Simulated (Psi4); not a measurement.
# Li2 (lithium dimer) at MP2/aug-cc-pVTZ

Aim: the vertical ionisation energy of Li2 (lithium dimer) at MP2/aug-cc-pVTZ, from 2 runs. 

The calculation is run with Psi4 1.11.

1 further run of the same task is left out (it didn't finish).

**Experimental background.**

Li₂ (dilithium), free molecule: measured properties

In its X ¹Σg⁺ ground state, gas-phase Li₂ is held together by a single long, weak σ bond formed mainly from the two 2s electrons, and the values that follow, all from reference works, describe that bond and the response of its electrons.

The equilibrium bond length is given as 2.673 Å [10], 2.672 Å [7] and 2.67 Å [9], from spectroscopy. The rotational constant Bₑ is 0.6726 cm⁻¹ [10] or 0.672 cm⁻¹ [9], and a further work gives B as 0.67 cm⁻¹ [11]. Taken with the bond length, these constants correspond to ⁷Li₂; for ⁶Li₂ the same bond length would give a Bₑ about 17% larger.

The harmonic stretching wavenumber is 351.4 cm⁻¹ [9] or, rounded, 351 cm⁻¹ [8]. The 351.3 cm⁻¹ given for the Li–Li stretch [7] is also the harmonic constant, not the observed fundamental, and matches these. The harmonic constant is the one to set beside a calculated harmonic frequency, with the mass of ⁷Li used for both atoms.

The weakness of the bond shows in its dissociation energy. Spectroscopic data give D₀, counted from the ground vibrational level, as 8342 cm⁻¹ [5], or about 100 kJ/mol. Another compiled value is 101.0 ± 1.2 kJ/mol [6], and a third, 105 kJ/mol [4], is somewhat above the usual D₀. For comparison with calculation, D₀ is the best defined of the three, but it already includes the zero-point energy: the depth of the potential well, Dₑ, is larger by about 2 kJ/mol.

Removing one electron from the dimer takes 5.1127 ± 0.0003 eV [2], in agreement with a compiled 5.11 eV [1]. A lower figure of 4.96 eV [3] is an old value, about 0.15 eV below the other two, and is not a sound reference.

The diffuse bonding electrons also make the molecule highly polarizable. The average static dipole polarizability is 34 × 10⁻²⁴ cm³ [12], an older value, to be compared with one third of the trace of the calculated tensor.

Sources

[1] a printed reference work, on ionic radii, ionisation potentials and electron affinities
[2] a printed reference work, on gas-phase ionization energies and ion heats of formation
[3] a printed reference work, on Hartree-Fock wave functions of diatomic molecules
[4] a printed reference work, on bond dissociation and ionization energies of small molecules
[5] a printed reference work, on spectroscopic constants of ground-state diatomic molecules
[6] a printed reference work, on dissociation energies of small intermetallic molecules
[7] a printed reference work, on molecular spectroscopy data for small molecules
[8] a printed reference work, on vibrational spectra of diatomic molecules
[9] a printed reference work, on molecular orbitals and spectroscopic parameters of dimers
[10] a printed reference work, on spectroscopic constants of diatomic molecules
[11] a printed reference work, on rotational energy levels and spectroscopy of linear molecules
[12] a printed reference work, on average electric dipole polarizabilities of molecules

The runs below aren't set against these values.

### 1 The structure to begin with

Li2: 2 atoms, total charge 0, spin state singlet. As SMILES, `[Li][Li]`. Geometry: the measured bond length.

Bond lengths: Li1–Li2 2.673 Å.

### 2 The energy at MP2/aug-cc-pVTZ

File input.json:

```json
{
 "schema_name": "qcschema_input",
 "schema_version": 1,
 "molecule": {
  "schema_name": "qcschema_molecule",
  "schema_version": 2,
  "symbols": ["Li", "Li"],
  "geometry": [0.0, 0.0, 0.0, 0.0, 0.0, 5.05104896],
  "molecular_charge": 0,
  "molecular_multiplicity": 1,
  "fix_symmetry": "c1"
 },
 "driver": "energy",
 "model": {
  "method": "mp2",
  "basis": "aug-cc-pVTZ"
 },
 "keywords": {
  "puream": true,
  "e_convergence": 1e-09,
  "d_convergence": 1e-08,
  "scf_type": "pk",
  "num_frozen_docc": 0,
  "mp2_type": "conv"
 }
}
```

Command:

```bash
$ psi4 --qcschema input.json -n 1 --memory 1600MB
```

stdout:

```text
[...]
  Running in c1 symmetry.
[...]
  Nuclear repulsion =    1.781808109814877
[...]
  Multiplicity = 1
[...]
  Nalpha       = 3
  Nbeta        = 3
[...]
    Number of basis functions: 92
[...]
   @RHF iter   1:   -14.86415735167397   -2.27981e-01   6.90176e-04 ADIIS/DIIS
[...]
   @RHF iter   8:   -14.87139408842343   -1.30544e-11   1.54048e-09 DIIS
[...]
    Orbital Energies [Eh]
    ---------------------
    Doubly Occupied:
       1A     -2.453542     2A     -2.453211     3A     -0.181898
    Virtual:
       4A      0.002959     5A      0.012687     6A      0.015280
       7A      0.015280     8A      0.019173     9A      0.025444
      10A      0.025444    11A      0.034421    12A      0.045742
      13A      0.045742    14A      0.047039    15A      0.052623
      16A      0.073176    17A      0.073176    18A      0.104162
      19A      0.112560    20A      0.112560    21A      0.125329
      22A      0.132895    23A      0.132895    24A      0.137532
      25A      0.139896    26A      0.146180    27A      0.146180
[...]
  @RHF Final Energy:   -14.87139408842343
   => Energetics <=
    Nuclear Repulsion Energy =              1.7818081098148768
    One-Electron Energy =                 -23.1291030932865525
    Two-Electron Energy =                   6.4759008950482446
    Total Energy =                        -14.8713940884234326
[...]
 Multipole Moments:
 ------------------------------------------------------------------------------------
     Multipole            Electronic (a.u.)      Nuclear  (a.u.)        Total (a.u.)
 ------------------------------------------------------------------------------------
 L = 1.  Multiply by 2.5417464519 to convert [e a0] to [Debye]
 Dipole X            :         -0.0000000            0.0000000           -0.0000000
 Dipole Y            :         -0.0000000            0.0000000           -0.0000000
 Dipole Z            :          0.0000000            0.0000000            0.0000000
 Magnitude           :                                                    0.0000000
[...]
	SCS-MP2 Total Energy (a.u.)        :   -14.92589461134714
	SOS-MP2 Total Energy (a.u.)        :   -14.92574331853762
	SCSN-MP2 Total Energy (a.u.)       :   -14.87219291445771
[...]
	SOS-PI-MP2 Total Energy (a.u.)     :   -14.93480152355665
[...]
	MP2 Total Energy (a.u.)            :   -14.91713899194715
[...]
```

The result, in JSON:

```text
{
 "driver": "energy",
 "model": {
  "method": "mp2",
  "basis": "aug-cc-pVTZ"
 },
 "success": true,
 "return_result": -14.917138991947153,
 "properties": {
  "calcinfo_nbasis": 92,
  "calcinfo_nmo": 92,
  "calcinfo_nalpha": 3,
  "calcinfo_nbeta": 3,
  "calcinfo_natom": 2,
  "nuclear_repulsion_energy": 1.7818081098148768,
  "return_energy": -14.917138991947153,
  "scf_one_electron_energy": -23.129103093286552,
  "scf_two_electron_energy": 6.475900895048245,
  "scf_dipole_moment": [-4.243504941703693e-15, -7.563350152896526e-15, 1.1097789354153065e-12],
  "scf_total_energy": -14.871394088423433,
  "scf_iterations": 8,
  "mp2_same_spin_correlation_energy": -0.0004538784285676587,
  "mp2_opposite_spin_correlation_energy": -0.045291025095153765,
  "mp2_singles_energy": 0.0,
  "mp2_doubles_energy": -0.045744903523721424,
  "mp2_correlation_energy": -0.04574490352372074,
  "mp2_total_energy": -14.917138991947153
 }
}
```

Run time: 13 s. Hardware: 1 thread of Intel Xeon at 2.50GHz (Skylake/Cascade Lake), shared host; peak memory 0.54 GiB.

### 3 The doublet cation

File job.dat:

```
memory 1600 MB

molecule {
  1 2
  Li
  Li 1 2.6729
  units angstrom
  symmetry c1
}

set reference uhf
set puream true
set e_convergence 1e-09
set d_convergence 1e-08
set scf_type pk
set num_frozen_docc 0
set mp2_type conv
set maxiter 100

energy('mp2/aug-cc-pVTZ')
```

Command:

```bash
$ psi4 -n 1 job.dat job.out
```

job.out:

```text
[...]
  Running in c1 symmetry.
[...]
  Nuclear repulsion =    1.781808109555165
[...]
  Multiplicity = 2
[...]
  Nalpha       = 3
  Nbeta        = 2
[...]
    Number of basis functions: 92
[...]
   @UHF iter   1:   -14.70083518198053   -6.46584e-02   5.10601e-04 ADIIS/DIIS
[...]
   @UHF iter   8:   -14.71151394983159   -4.21760e-11   3.86432e-09 DIIS
[...]
   @S^2 Observed:                7.500129456E-01
[...]
    Orbital Energies [Eh]
    ---------------------
    Alpha Occupied:
       1A     -2.678868     2A     -2.678393     3A     -0.437188
    Alpha Virtual:
       4A     -0.131748     5A     -0.126968     6A     -0.126968
       7A     -0.109069     8A     -0.064893     9A     -0.064893
      10A     -0.060982    11A     -0.052511    12A     -0.052511
      13A     -0.052315    14A     -0.046225    15A     -0.030407
      16A     -0.030407    17A     -0.025432    18A     -0.022244
      19A     -0.022244    20A     -0.000525    21A      0.002126
      22A      0.002126    23A      0.006022    24A      0.012589
      25A      0.019522    26A      0.019522    27A      0.022016
[...]
  @UHF Final Energy:   -14.71151394983159
   => Energetics <=
    Nuclear Repulsion Energy =              1.7818081095551650
    One-Electron Energy =                 -21.8597589453566457
    Two-Electron Energy =                   5.3664368859698897
    Total Energy =                        -14.7115139498315912
  UHF NO Occupations:
  HONO-2 :    1  A 1.9999971
  HONO-1 :    2  A 1.9999964
[...]
 Multipole Moments:
 ------------------------------------------------------------------------------------
     Multipole            Electronic (a.u.)      Nuclear  (a.u.)        Total (a.u.)
 ------------------------------------------------------------------------------------
 L = 1.  Multiply by 2.5417464519 to convert [e a0] to [Debye]
 Dipole X            :         -0.0000000            0.0000000           -0.0000000
 Dipole Y            :          0.0000000            0.0000000            0.0000000
 Dipole Z            :         -0.0000000            0.0000000           -0.0000000
 Magnitude           :                                                    0.0000000
[...]
	SCS-MP2 Total Energy (a.u.)        :   -14.74004558866921
	SOS-MP2 Total Energy (a.u.)        :   -14.73995053245145
	SCSN-MP2 Total Energy (a.u.)       :   -14.71201584666137
[...]
	SOS-PI-MP2 Total Energy (a.u.)     :   -14.74468996288809
[...]
	MP2 Total Energy (a.u.)            :   -14.73549627066809
[...]
```

Wall time 14 s (1 thread of Intel Xeon at 2.50GHz (Skylake/Cascade Lake), shared host); peak memory 0.48 GiB.

### 4 Results

Level: MP2/aug-cc-pVTZ.

| quantity | value |
| --- | --- |
| singlet Li2: total energy | -14.91714 Eh |
| singlet Li2: HOMO energy (Hartree–Fock orbitals) | -4.95 eV |
| singlet Li2: LUMO energy (Hartree–Fock orbitals) | 0.08 eV |
| singlet Li2: HOMO–LUMO gap (Hartree–Fock orbitals) | 5.03 eV |
| singlet Li2: correlation energy | -45.7 mEh |
| doublet cation: total energy | -14.73550 Eh |
| doublet cation: HOMO energy (Hartree–Fock orbitals) (highest over α and β) | -11.90 eV |
| doublet cation: LUMO energy (Hartree–Fock orbitals) (lowest over α and β) | -4.17 eV |
| doublet cation: correlation energy | -24.0 mEh |
| doublet cation: ⟨S²⟩ of the reference determinant | 0.750 |
| vertical ionisation energy (to the doublet cation) | 4.943 eV |

**Reading.** Removing an electron at fixed nuclei costs 4.94 eV (477 kJ/mol).
